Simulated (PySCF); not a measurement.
**CCSDT(Q)/STO-6G run of LiCl (SMILES [Li][Cl])**

Aim: the energy change on altering one bond length of LiCl at CCSDT(Q)/STO-6G, from 2 runs. Input form: a Python script.

The results are computed with PySCF 2.14.0.

15 further runs of the same task are left out: 3 that didn't finish, 12 set aside as unsound or not needed.

**What is known from experiment.**

The values below are compiled in reference works and serve as a general check on a calculation, not as a fine test. They refer to the isolated molecule, not to the rock-salt crystal or to the dimer that is also present in the vapour.

The structure of the X ¹Σ⁺ ground state is known from molecular spectroscopy, with an equilibrium bond length r_e of 2.021 Å and a rotational constant B_e of 0.7065 cm⁻¹ [1]. A second compilation gives the equilibrium distance as 2.02 Å [6]. The rotational constant depends on the isotopic masses, and together with r_e it fits ⁷Li³⁵Cl.

The harmonic wavenumber ω_e of the same state is 643.3 cm⁻¹ [1]. A gas-phase Li–Cl stretch compiled from vibrational spectroscopy is put at 643 cm⁻¹ [8], which is the same number after rounding.

The electric dipole moment is listed as 7.09 D [6], 7.13 D [7] and 23.80 × 10⁻³⁰ C m [2], the last being equivalent to about 7.1 D. The two values in debye differ by 0.04 D.

For the bond energy, the compiled values are 469 kJ/mol, described as D_e for dissociation to neutral atoms [2], 464 kJ/mol [3] and 112 kcal/mol [4]. The two values in kJ/mol differ by 5 kJ/mol, and the third, once converted, lies close to the higher of them.

The first ionisation energy of the monomer is 9.57 eV [5].

One value is doubtful as labelled: a stretch of 641 cm⁻¹, described as the fundamental [2]. Anharmonicity places the fundamental of LiCl roughly 9 cm⁻¹ below ω_e, whereas this value is only about 2 cm⁻¹ below, so it is probably a harmonic constant.

Sources

[1] a printed reference work, on spectroscopic constants of diatomic molecules
[2] a printed reference work, on ionic bonding in gas-phase alkali halide molecules
[3] a printed reference work, on melting points, boiling points and bond dissociation energies
[4] a printed reference work, on polar covalence and bond energies of gaseous halides
[5] a printed reference work, on gas-phase ionization energies and ion thermochemistry of chlorine compounds
[6] a printed reference work, on thermodynamic properties and molecular dipole moments tables
[7] a printed reference work, on bond lengths and dipole moments of small molecules
[8] a printed reference work, on vibrational frequencies versus valence and coordination number

The runs below aren't set against these values.

### 1 Starting point

LiCl: 2 atoms, total charge 0, spin state singlet. SMILES: `[Li][Cl]`. Geometry: relaxed at PBE0-D4/def2-TZVP.

Bond lengths: Li1–Cl2 2.014 Å.

### 2 The energy at CCSDT(Q)/STO-6G

calc.py reads:

```python
from pyscf import gto, cc

mol = gto.M(
    atom='''
Li     1.619609    -0.578464     0.814094
Cl    -1.619609     0.578464    -0.814094
''',
    max_memory=1860,
    verbose=4,
    unit='bohr',
    basis='sto-6g',
)

myscf = mol.RHF()
myscf.conv_tol = 1e-10
myscf.kernel()
if not myscf.converged:
    myscf = myscf.newton().run(myscf.mo_coeff, myscf.mo_occ)

mycc = cc.CCSDT(myscf, frozen=5)
mycc.kernel()
e_bracket, e_q = mycc.ccsdt_q()
e_final = mycc.e_tot + e_q
print(f'total energy: {e_final:.8f} hartree')
```

Run with:

```bash
$ OMP_NUM_THREADS=1 python calc.py
```

Standard output:

```text
PySCF version 2.14.0

[INPUT] num. atoms = 2
[INPUT] num. electrons = 20
[INPUT] charge = 0
[INPUT] spin (= nelec alpha-beta = 2S) = 0
[INPUT] symmetry False subgroup None
[INPUT] Mole.unit = bohr
[INPUT] Symbol           X                Y                Z      unit          X                Y                Z       unit  Magmom
[INPUT]  1 Li     0.857060173401  -0.306109966138   0.430799992347 AA    1.619609000000  -0.578464000000   0.814094000000 Bohr   0.0
[INPUT]  2 Cl    -0.857060173401   0.306109966138  -0.430799992347 AA   -1.619609000000   0.578464000000  -0.814094000000 Bohr   0.0

nuclear repulsion = 13.4015714895846
number of shells = 8
number of NR pGTOs = 84
number of NR cGTOs = 14
basis = sto-6g
ecp = {}

******** <class 'pyscf.scf.hf.RHF'> ********
method = RHF
initial guess = minao
damping factor = 0
level_shift factor = 0
DIIS = <class 'pyscf.scf.diis.CDIIS'>
diis_start_cycle = 1
diis_space = 8
diis_damp = 0
SCF conv_tol = 1e-10
SCF conv_tol_grad = None
SCF max_cycles = 50
direct_scf = True
direct_scf_tol = 1e-13
Set gradient conv threshold to 1e-05
Initial guess from minao.
init E= -464.984395432322
  HOMO = -0.487937141586468  LUMO = -0.0146168385506303  gap/eV = 12.87970
cycle= 1 E= -465.448105455888  delta_E= -0.464  |g|= 0.198  |ddm|=  1.3
  HOMO = -0.254171926005751  LUMO = 0.0369936266910802  gap/eV = 7.92302
cycle= 2 E= -465.485640927688  delta_E= -0.0375  |g|= 0.0155  |ddm|= 0.709
  HOMO = -0.32473717902782  LUMO = 0.060998101069355  gap/eV = 10.49639
cycle= 3 E= -465.48579229091  delta_E= -0.000151  |g|= 0.00372  |ddm|= 0.0358
  HOMO = -0.324730015688285  LUMO = 0.0612437000456155  gap/eV = 10.50288
cycle= 4 E= -465.485815317912  delta_E= -2.3e-05  |g|= 0.00114  |ddm|= 0.0148
  HOMO = -0.324180116259505  LUMO = 0.0611945587340857  gap/eV = 10.48658
cycle= 5 E= -465.485818080156  delta_E= -2.76e-06  |g|= 0.000157  |ddm|= 0.00706
  HOMO = -0.324225673342192  LUMO = 0.0612071224106283  gap/eV = 10.48816
cycle= 6 E= -465.485818116285  delta_E= -3.61e-08  |g|= 5.07e-05  |ddm|= 0.000762
  HOMO = -0.324215802770732  LUMO = 0.0612085433994626  gap/eV = 10.48793
cycle= 7 E= -465.485818118753  delta_E= -2.47e-09  |g|= 9.75e-06  |ddm|= 0.000252
  HOMO = -0.324219727826077  LUMO = 0.0612091360133605  gap/eV = 10.48805
cycle= 8 E= -465.485818118849  delta_E= -9.68e-11  |g|= 1.28e-07  |ddm|= 3.43e-05
  HOMO = -0.3242197799606  LUMO = 0.0612091463021637  gap/eV = 10.48806
Extra cycle  E= -465.485818118849  delta_E= 5.68e-14  |g|= 1.86e-08  |ddm|= 3.43e-07
converged SCF energy = -465.485818118849

******** <class 'pyscf.cc.rccsdt.RCCSDT'> ********
RCCSDT nocc = 5, nmo = 9
Allocating only the i<=j<=k part of the T3 amplitude in memory
frozen orbitals 5
max_cycle = 50
conv_tol = 1e-07
conv_tol_normt = 1e-06
diis with the T3 amplitude
diis_space = 6
diis_start_cycle = 0
diis_start_energy_diff = 1e+09
einsum_backend: numpy
_make_eris_incore_RCCSDT
blksize  5    blksize_oovv  4    blksize_oooo  4    blksize_vvvv  1

WARN: A large `blksize` is being used, which may cause large memory consumption
      for storing contraction intermediates. If memory is sufficient, consider using
      `pyscf.cc.rccsdt_highm.RCCSDT` instead.

WARN: A large `blksize_oovv` is being used, which may cause large memory consumption
      for storing contraction intermediates. If memory is sufficient, consider using
      `pyscf.cc.rccsdt_highm.RCCSDT` instead.

WARN: A large `blksize_oooo` is being used, which may cause large memory consumption
      for storing contraction intermediates. If memory is sufficient, consider using
      `pyscf.cc.rccsdt_highm.RCCSDT` instead.

Approximate memory usage estimate
    T3 memory                17.5 KB
    R3 memory                17.5 KB
    Symmetrized T3 memory    15.0 KB
    ERIs memory              51.3 KB
    T1-ERIs memory           51.3 KB
    Intermediates memory     51.3 KB
    Block workspace          72.0 KB
    T3 einsum buffer         72.0 KB
Total estimated memory        348 KB
Init t2, MP2 energy = -465.500314642044  E_corr(MP2) -0.014496523195
Init E_corr(RCCSDT) = -0.0144965231949857
cycle =  1  E_corr(RCCSDT) = -0.014951536701  dE = -4.550135065122e-04  norm(d tamps) = 4.44875013e-02
cycle =  2  E_corr(RCCSDT) = -0.018347292544  dE = -3.395755842163e-03  norm(d tamps) = 2.57311462e-02
cycle =  3  E_corr(RCCSDT) = -0.018151818507  dE =  1.954740362521e-04  norm(d tamps) = 1.46358331e-02
cycle =  4  E_corr(RCCSDT) = -0.019203833306  dE = -1.052014798796e-03  norm(d tamps) = 6.23482994e-03
cycle =  5  E_corr(RCCSDT) = -0.019266049789  dE = -6.221648307818e-05  norm(d tamps) = 1.74972183e-03
cycle =  6  E_corr(RCCSDT) = -0.019243333364  dE =  2.271642535170e-05  norm(d tamps) = 5.31973880e-04
cycle =  7  E_corr(RCCSDT) = -0.019241802218  dE =  1.531145936734e-06  norm(d tamps) = 1.90059948e-04
cycle =  8  E_corr(RCCSDT) = -0.019242717839  dE = -9.156206634275e-07  norm(d tamps) = 7.39672398e-05
cycle =  9  E_corr(RCCSDT) = -0.019242860686  dE = -1.428468652566e-07  norm(d tamps) = 3.79424798e-05
cycle = 10  E_corr(RCCSDT) = -0.019243631803  dE = -7.711174380177e-07  norm(d tamps) = 1.51304141e-05
cycle = 11  E_corr(RCCSDT) = -0.019243357721  dE =  2.740817319075e-07  norm(d tamps) = 4.23790511e-06
cycle = 12  E_corr(RCCSDT) = -0.019243360434  dE = -2.712389226417e-09  norm(d tamps) = 1.25614131e-06
cycle = 13  E_corr(RCCSDT) = -0.019243353170  dE =  7.263349956210e-09  norm(d tamps) = 5.02829371e-07
RCCSDT converged
E(RCCSDT) = -465.5050614720196   E_corr = -0.01924335317026853
E_corr(same-spin) = -0.00460287924622105
E_corr(oppo-spin) = -0.0146404739240475
_make_eris_incore_RCCSDT
[Q] correction =  4.985085619259e-04    (Q) correction = -1.034574139700e-04
total energy: -465.50516493 hartree
```

Run time: 1.2 s. Hardware: 1 thread of Arm Neoverse V1, shared host; peak memory 0.12 GiB.

### 3 The distorted shape

job.py reads:

```python
from pyscf import gto, cc

molecule = gto.Mole()
molecule.atom = '''
Li     4.210930    -1.503988     2.116618
Cl    -1.619609     0.578464    -0.814094
'''
molecule.basis = 'sto-6g'
molecule.verbose = 3
molecule.unit = 'bohr'
molecule.max_memory = 1860
molecule.build()

mf = molecule.RHF()
mf.conv_tol = 1e-10
mf.kernel()
if not mf.converged:
    mf = mf.newton().run(mf.mo_coeff, mf.mo_occ)

mycc = cc.CCSDT(mf, frozen=5)
mycc.kernel()
e_bracket, e_q = mycc.ccsdt_q()
e_tot = mycc.e_tot + e_q
print('E = %.10f Eh' % e_tot)
```

Run with:

```bash
$ OMP_NUM_THREADS=1 python job.py
```

Standard output:

```text
converged SCF energy = -465.329399006679
_make_eris_incore_RCCSDT

WARN: A large `blksize` is being used, which may cause large memory consumption
      for storing contraction intermediates. If memory is sufficient, consider using
      `pyscf.cc.rccsdt_highm.RCCSDT` instead.

WARN: A large `blksize_oovv` is being used, which may cause large memory consumption
      for storing contraction intermediates. If memory is sufficient, consider using
      `pyscf.cc.rccsdt_highm.RCCSDT` instead.

WARN: A large `blksize_oooo` is being used, which may cause large memory consumption
      for storing contraction intermediates. If memory is sufficient, consider using
      `pyscf.cc.rccsdt_highm.RCCSDT` instead.

RCCSDT converged
E(RCCSDT) = -465.3691246455645   E_corr = -0.03972563888555133
E_corr(same-spin) = -0.00142598672506221
E_corr(oppo-spin) = -0.0382996521604891
_make_eris_incore_RCCSDT
E = -465.3695667867 Eh
```

It took 1.4 s on 1 thread of Arm Neoverse V1, shared host; peak memory 0.12 GiB.

### 4 Summary of results

At CCSDT(Q)/STO-6G, 5 core orbitals frozen:

```
                                                           quantity          value
                                          first shape: total energy  -465.50516 Eh
                  first shape: dipole moment (Hartree–Fock density)         5.76 D
                   first shape: HOMO energy (Hartree–Fock orbitals)       -8.82 eV
                   first shape: LUMO energy (Hartree–Fock orbitals)        1.67 eV
                 first shape: HOMO–LUMO gap (Hartree–Fock orbitals)       10.49 eV
           first shape: correlation energy (5 core orbitals frozen)      -19.3 mEh
                                         first shape: T1 diagnostic          0.018
                                      distorted shape: total energy  -465.36957 Eh
              distorted shape: dipole moment (Hartree–Fock density)        11.52 D
               distorted shape: HOMO energy (Hartree–Fock orbitals)       -5.54 eV
               distorted shape: LUMO energy (Hartree–Fock orbitals)        0.04 eV
             distorted shape: HOMO–LUMO gap (Hartree–Fock orbitals)        5.58 eV
       distorted shape: correlation energy (5 core orbitals frozen)      -40.2 mEh
                                     distorted shape: T1 diagnostic          0.095
energy change with the Li1–Cl2 bond stretched from 2.014 to 3.625 Å       3.690 eV
```

In words: With the Li1–Cl2 bond stretched from 2.014 to 3.625 Å the energy rises by 3.69 eV (356 kJ/mol). The first shape isn't relaxed at this level, so the change isn't measured from a minimum. The minimal basis adds a large error of its own. The T1 diagnostic (distorted shape) of 0.095 is above the customary mark for such species, so a single reference may not serve.
